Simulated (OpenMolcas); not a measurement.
# Two attempts at C3H4 (cyclopropene)

Wanted: a geometry optimisation of C3H4 (cyclopropene), MP2/ANO-RCC-VDZP (DKH2).

Program for the calculation: OpenMolcas 26.06.

4 further runs of the same task are left out: 1 that didn't finish, 3 set aside as unsound or not needed.

**What is known from experiment.**

Cyclopropene, C₃H₄: gas-phase structure, dipole moment and proton coupling

Cyclopropene is a planar three-membered carbon ring of C₂ᵥ symmetry, in which a C=C double bond of 1.2934 ± 0.0003 Å is closed by a methylene group through two equal C–C single bonds of 1.5051 ± 0.0003 Å [1]. These lengths imply a ring angle of only about 51° at the methylene carbon. The olefinic C–H bonds measure 1.0719 ± 0.0006 Å and the methylene C–H bonds 1.0853 ± 0.0008 Å [1]. The olefinic hydrogens are bent far outward, with an H–C=C angle of 149.95 ± 0.06°, while the methylene H–C–H angle is 114.32 ± 0.12° [1].

All these parameters are compiled values from microwave spectroscopy of the gas. They belong to the rₘ(ρ) structure, in which the moments of inertia of the isotopologues are scaled to remove most of the vibrational contribution, so they are best compared with a computed equilibrium geometry.

The total dipole moment of the free molecule is 0.45 D, a compiled value [2]; by symmetry it lies along the twofold axis. The three-bond coupling between the two olefinic protons, from ¹H NMR, probably in solution rather than the gas, is compiled as 1.3 Hz [3]. This is far below the roughly 10 Hz usual for cis protons on an open-chain double bond, a reduction commonly attributed to the wide H–C=C angles.

Sources

[1] a printed reference work, on gas-phase structures of small organic molecules
[2] a printed reference work, on calculated versus experimental dipole moments of hydrocarbons
[3] a printed reference work, on proton NMR spin systems and coupling constants

This is context; the session makes no direct comparison.

**1. The structure to begin with**

The species is C3H4 (7 atoms), meant as a singlet with charge 0. SMILES: `C1=CC1`. The coordinates come from a GFN2-xTB relaxation. The run starts from this shape.

Bond lengths: C1–C2 1.297 Å, C1–C3 1.501 Å, C2–C3 1.500 Å, C1–H4 1.061 Å, C2–H5 1.062 Å, C3–H6 1.085 Å, C3–H7 1.085 Å. Some angles: C1–C2–C3 64.4°, C2–C1–C3 64.4°, C1–C3–C2 51.2°, C1–C2–H5 151.3°, C3–C2–H5 144.3°, C2–C1–H4 151.2°, C3–C1–H4 144.5°, C1–C3–H6 119.6°, C1–C3–H7 119.7°, C2–C3–H6 119.7°.

**2. The input as first written**

The input, input.xyz:

```xyz
6

C     -0.759830    -0.249820    -0.382240
C      0.214430     0.563020    -0.649220
C      0.338070    -0.194300     0.639210
H     -1.689170    -0.699880    -0.628260
H      0.684170     1.279650    -1.275780
H      0.169100     0.316690     1.581350
H      1.043220    -1.015360     0.714940
```

The input, job.inp:

```
>>> EXPORT MOLCAS_PRINT=2

&GATEWAY
  Coord
  input.xyz
  Basis
  ANO-RCC-VDZP
  Group
  NoSym
>>> EXPORT MOLCAS_MAXITER=30
>>> Do While

&SEWARD

&SCF
  PrOrbitals
  1 1

&MBPT2
  Frozen
  3
  Grdt

&SLAPAF
>>> EndDo
```

Started as:

```sh
$ export MOLCAS_MEM=1860
$ pymolcas job.inp > job.log
```

The log of the run:

```text
--- Start Module: gateway ---

                                              &GATEWAY

                       available to each process: 1.9 GB of memory, 1 thread

++    Symmetry information:
      ---------------------

                    Character Table for C1

                             E
                    a        1  x, y, xy, Rz, z, xz, Ry, yz, Rx, I
--

++    Basis set information:
      ----------------------

      Basis set label: C.ANO-RCC...3S2P1D.

      Electronic valence basis set:
      ------------------
      Associated Effective Charge   6.000000 au
      Associated Actual Charge      6.000000 au
      Nuclear Model: Point charge

      Shell  nPrim  nBasis  Cartesian Spherical Contaminant
         s      14       3        X
         p       9       2        X
         d       4       1                 X

      Basis set label: H.ANO-RCC...2S1P.

[... 139 lines left out ...]
      Nuclear repulsion energy =   57.72098076
[... 2 lines left out ...]
++    Orbital specifications:
      -----------------------

      Symmetry species               1
                                     a
      Frozen orbitals                0
 WrInp: Error in definition of molecular charge!
 Current implementation only allows double occupations.
 Tot_Charge    :   0.0000000000000000
 Tot_El_Charge :  -21.000000000000000
 Tot_Nuc_Charge:   21.000000000000000

--- Stop Module: scf /rc=-6 ---

>>> END DO

.########################.
.# Non-zero return code #.
.########################.

    Timing: Wall=3.28 User=2.92 System=0.35
```

Run time: 3.6 s. Hardware: 1 thread of Arm Neoverse V2, shared host; peak memory 0.4 GiB.

**3. Diagnosis**

The run ended with an error.

The log says `WrInp: Error in definition of molecular charge`. What is wrong: an atom count or index doesn't match the structure.

**4. Try two**

input.xyz: that of step 2 with these lines changed.

```diff
@@ -1,2 +1,2 @@
-6
+7
```

The input, job.inp:

```
>>> EXPORT MOLCAS_PRINT=2

&GATEWAY
 Coord=input.xyz
 Basis=ANO-RCC-VDZP
 Group=NoSym
>>> EXPORT MOLCAS_MAXITER=50
>>> Do While

&SEWARD

&SCF
 PrOrbitals=1 1

&MBPT2
 Frozen=3
 Grdt

&SLAPAF
 Thrshld=0.0 0.001
>>> EndDo
```

Started as:

```sh
$ export MOLCAS_MEM=1860
$ pymolcas job.inp > job.log
```

The log of the run (excerpt; [...] marks lines left out):

```text
--- Start Module: gateway ---
[...]
      Basis functions           62
[...]
       Convergence after  10 Iterations
[...]
::    Total SCF energy                               -115.9059002077
[...]
       Reference weight ( Cref**2 )         =        0.86649
::    Total MBPT2 energy                             -116.3181201925
[...]
      Total MBPT2 calculations                           1.02      1.26
[...]
 *              Molecular gradients               *
 **************************************************
  Irreducible representation: a
 ------------------------------------------------------------------------------------------
                              X                       Y                       Z
 ------------------------------------------------------------------------------------------
  C1                4.04062776780645E-03    3.85076082759950E-03   -1.73909332240219E-03
  C2               -4.92324575380110E-03   -3.76815220106508E-03    7.86343076521590E-04
  C3               -3.94630922563266E-03    2.64669803282502E-03   -8.24479090473051E-03
  H4                1.03195636391078E-02    4.22430572237231E-03    3.88735614303559E-03
  H5               -3.97680711391257E-03   -7.77842650356808E-03    7.97205329965278E-03
  H6                1.29498707919001E-03   -2.71384982809564E-03   -3.36956483228867E-03
  H7               -2.80881639273023E-03    3.53866394992641E-03    7.07696540186209E-04
 ------------------------------------------------------------------------------------------
[...]
--- Start Module: slapaf ---
[...]
       Convergence after   7 Iterations
[...]
::    Total SCF energy                               -115.9047104518
[...]
      Total spin, S                                     0.0000000000
[...]
      Total electronic charge=   22.000000
      Total            charge=   -0.000000
[...]
       Reference weight ( Cref**2 )         =        0.86465
::    Total MBPT2 energy                             -116.3188912323
[...]
      Dipole Moment (debye):
      Origin of the operator (angstrom)=   -0.0544    0.0315   -0.1018
                   X= -2.1490E-01               Y=  1.2313E-01               Z= -4.1515E-01           Total=  4.8342E-01
      Quadrupole Moment (debye*angstrom):
[...]
      Total MBPT2 calculations                           0.98      1.22
[...]
```

Run time: 2.2 min. Hardware: 1 thread of Arm Neoverse V2, shared host; peak memory 0.42 GiB.

Steps, from the record of the run:

```csv
step,energy from the first frame kept (eV),largest force (eV/Å)
0,0.0000,0.6082
1,-0.0183,0.2763
2,-0.0208,0.0518
3,-0.0183,0.1443
4,-0.0210,0.0137
```

After the run. Bond lengths: C1–C2 1.307 Å, C1–C3 1.515 Å, C2–C3 1.515 Å, C1–H4 1.077 Å, C2–H5 1.077 Å, C3–H6 1.091 Å, C3–H7 1.091 Å. Some angles: C1–C2–C3 64.4°, C2–C1–C3 64.4°, C1–C3–C2 51.1°, C1–C2–H5 150.0°, C3–C2–H5 145.5°, C2–C1–H4 150.0°, C3–C1–H4 145.6°, C1–C3–H6 119.3°, C1–C3–H7 119.3°, C2–C3–H6 119.3°.

**5. Summary of results**

At MP2/ANO-RCC-VDZP (DKH2):

| quantity | value |
| --- | --- |
| total energy at the end | -116.31889 Eh |
| dipole moment (mean-field density) | 0.49 D |
| HOMO energy (Hartree–Fock orbitals) | -9.59 eV |
| LUMO energy (Hartree–Fock orbitals) | 2.63 eV |
| HOMO–LUMO gap (Hartree–Fock orbitals) | 12.22 eV |
| correlation energy (3 core orbitals frozen) | -414.2 mEh |

In words: The optimisation took 4 steps and changed the energy by -0.021 eV.
